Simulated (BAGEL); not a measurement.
**HF/STO-3G (density fitting with qzvpp-jkfit) run of BrCl (bromine chloride)**

Aim: the vertical electron affinity of BrCl (bromine chloride) at HF/STO-3G (density fitting with qzvpp-jkfit), from 2 runs. 

The calculation is run with BAGEL 1.2.2.

8 further runs of the same task are left out: 3 that didn't finish, 5 set aside as unsound or not needed. Runs told in other sessions of the task aren't counted.

**What is known from experiment.**

The values below refer to the gaseous diatomic molecule and come from reference works.

Microwave spectroscopy gives an equilibrium bond length r_e of 2.136091 ± 0.000021 Å [4]. Other compiled bond lengths are 2.138 Å [6] and 2.14 Å, the latter resting mainly on molecular spectroscopy [5]. Because r_e refers to the minimum of the potential curve, it can be compared directly with a calculated minimum, without a vibrational correction.

The energy for dissociation into gaseous Br and Cl atoms is listed as 51.5 kcal/mol at 298 K [1]. Compiled bond energies are 51.5 kcal/mol [2] and 52.1 kcal/mol [3]. The formation enthalpy at 298 K, combined with the well-known enthalpies of the atoms, leads to slightly more than 52 kcal/mol, which favours the higher figure at that temperature. A static calculation without spin–orbit coupling should give a larger well depth. Fine structure of the separated atoms, chiefly bromine, lowers the measured energy by about 4 kcal/mol, and zero-point motion lowers it by a further 0.6 kcal/mol or so. Thermal enthalpy at 298 K restores about 0.7 kcal/mol.

The standard enthalpy of formation of the gas is 14.6 kJ/mol [7], also given as 3.50 kcal/mol at 298 K [8]. At 0 K it is 5.28 kcal/mol [9]. The two temperatures involve different reference states, since bromine is liquid at 298 K and crystalline at 0 K.

The electric dipole moment has a magnitude of 0.52 D [10].

The nuclear quadrupole coupling constant eQq/h of ³⁵Cl, from hyperfine structure in the microwave rotational spectrum, is −103.6 MHz [12]; a 1955 compilation gives the same magnitude [11]. This is an early value, and later microwave work puts the magnitude roughly 1 % lower. For ⁷⁹Br the magnitude is 876.8 MHz [11].

Sources

[1] a printed reference work, on bond dissociation energies of gaseous molecules
[2] a printed reference work, on lone pairs, electronegativity and diatomic bond energies
[3] a printed reference work, on bond properties of heteronuclear diatomic molecules
[4] a printed reference work, on nuclear moments and diatomic microwave bond lengths
[5] a printed reference work, on bond energies and bond lengths of simple molecules
[6] a printed reference work, on bond force constants and lengths of diatomic molecules
[7] a printed reference work, on standard thermodynamic properties of inorganic substances
[8] a printed reference work, on thermodynamic properties of gaseous interhalogen compounds
[9] a printed reference work, on thermochemical properties of bromine and cadmium compounds
[10] a printed reference work, on molecular shape, bond polarity and dipole moments
[11] a printed reference work, on nuclear quadrupole coupling in diatomic halides
[12] a printed reference work, on nuclear quadrupole coupling constants and chemical bonding

The runs below aren't set against these values.

### Step 1. The system as given

The species is BrCl (2 atoms), meant as a singlet with charge 0. As SMILES, `ClBr`. The bond length is the measured one.

Bond lengths: Cl1–Br2 2.136 Å.

### Step 2. A single-point energy at HF/STO-3G (density fitting with qzvpp-jkfit)

calc.json reads:

```json
{ "bagel" : [

{
  "title" : "molecule",
  "basis" : "sto-3g",
  "df_basis" : "qzvpp-jkfit",
  "angstrom" : true,
  "geometry" : [
    { "atom" : "Cl", "xyz" : [       0.000000,       0.000000,       0.000000 ] },
    { "atom" : "Br", "xyz" : [       0.000000,       0.000000,       2.136065 ] }
  ]
},

{
  "title" : "hf"
},

{
  "title" : "print",
  "file" : "orbitals.molden",
  "orbitals" : true
}

]}
```

Run with:

```bash
BAGEL_NUM_THREADS=1 BAGEL calc.json > calc.out
```

Log:

```text
* using 1 threads per process

  ===============================================================
  ===============================================================

  *** Geometry ***

  { "atom" : "Cl", "xyz" : [      0.000000,      0.000000,      0.000000 ] },
  { "atom" : "Br", "xyz" : [      0.000000,      0.000000,      4.036578 ] },

  Number of auxiliary basis functions:      394

  Since a DF basis is specified, we compute 2- and 3-index integrals:
    o Being stored without compression. Storage requirement is 0.002 GB

  Number of basis functions:       27
  Number of electrons      :       52

    * METHOD: MOLECULE                             0.08

  *** RHF ***

  === Nuclear Repulsion ===
   147.4020876465

      * DIIS with orbital gradients will be used.

  === RHF iteration (sto-3g) ===
      0      -2999.22021360          0.00402804           0.02
      1      -2999.22627156          0.00070163           0.02
      2      -2999.22650420          0.00003215           0.02
      3      -2999.22650465          0.00000081           0.02
      4      -2999.22650465          0.00000011           0.01
      5      -2999.22650465          0.00000001           0.01
    * SCF iteration converged.

    * Permanent dipole moment:
           (   -0.000000,    -0.000000,    -0.458368) a.u.

    * METHOD: HF                                   0.16

    * METHOD: PRINT                                0.00

  ===============================================================
```

It took 0.4 s on 1 thread of Arm Neoverse V2, shared host.

### Step 3. The doublet anion at the same level

input.json reads:

```json
{ "bagel" : [

{
  "title" : "molecule",
  "basis" : "sto-3g",
  "df_basis" : "qzvpp-jkfit",
  "angstrom" : "true",
  "geometry" : [
    { "atom" : "Cl", "xyz" : [       0.000000,       0.000000,       0.000000 ] },
    { "atom" : "Br", "xyz" : [       0.000000,       0.000000,       2.136065 ] }
  ]
},

{
  "title" : "uhf",
  "charge" : -1,
  "nopen" : 1
},

{
  "title" : "print",
  "file" : "orbitals.molden",
  "orbitals" : "true"
}

]}
```

Run with:

```bash
BAGEL_NUM_THREADS=1 BAGEL input.json > input.out
```

Log:

```text
* using 1 threads per process

  ===============================================================
  ===============================================================

  *** Geometry ***

  { "atom" : "Cl", "xyz" : [      0.000000,      0.000000,      0.000000 ] },
  { "atom" : "Br", "xyz" : [      0.000000,      0.000000,      4.036578 ] },

  Number of auxiliary basis functions:      394

  Since a DF basis is specified, we compute 2- and 3-index integrals:
    o Being stored without compression. Storage requirement is 0.002 GB

  Number of basis functions:       27
  Number of electrons      :       52

    * METHOD: MOLECULE                             0.08

  *** Open-shell HF ***

  === Nuclear Repulsion ===
   147.4020876465

      * DIIS with orbital gradients will be used.

  === UHF iteration (sto-3g) ===
      0      -2999.07677381          0.00227010           0.03
      1      -2999.07724014          0.00041524           0.03
      2      -2999.07728389          0.00014305           0.03
      3      -2999.07729066          0.00002417           0.03
      4      -2999.07729083          0.00000368           0.03
      5      -2999.07729083          0.00000011           0.03
      6      -2999.07729083          0.00000001           0.03
    * SCF iteration converged.

    * S^2 (UHF) is 0.7500

    * Permanent dipole moment:
           (   -0.000000,    -0.000000,    -0.885172) a.u.

    * METHOD: UHF                                  0.28

    * METHOD: PRINT                                0.00

  ===============================================================
```

Wall time 0.54 s (1 thread of Arm Neoverse V2, shared host).

### Step 4. Outcome

At HF/STO-3G (density fitting with qzvpp-jkfit):

| quantity | value |
| --- | --- |
| singlet BrCl: total energy | -2999.22650 Eh |
| singlet BrCl: dipole moment | 1.17 D |
| singlet BrCl: HOMO energy | -9.51 eV |
| singlet BrCl: LUMO energy | 4.10 eV |
| singlet BrCl: HOMO–LUMO gap | 13.61 eV |
| doublet anion: total energy | -2999.07729 Eh |
| doublet anion: ⟨S²⟩ | 0.750 |
| vertical electron affinity (to the doublet anion) | -4.060 eV |

**Reading.** The anion lies 4.06 eV (392 kJ/mol) above the neutral: the electron isn't bound at this level, and such a value depends on the basis. Without diffuse functions anions come out too high. Hartree–Fock misses the correlation that binds many anions. In a minimal basis such a difference can be off by several eV, whatever the method.
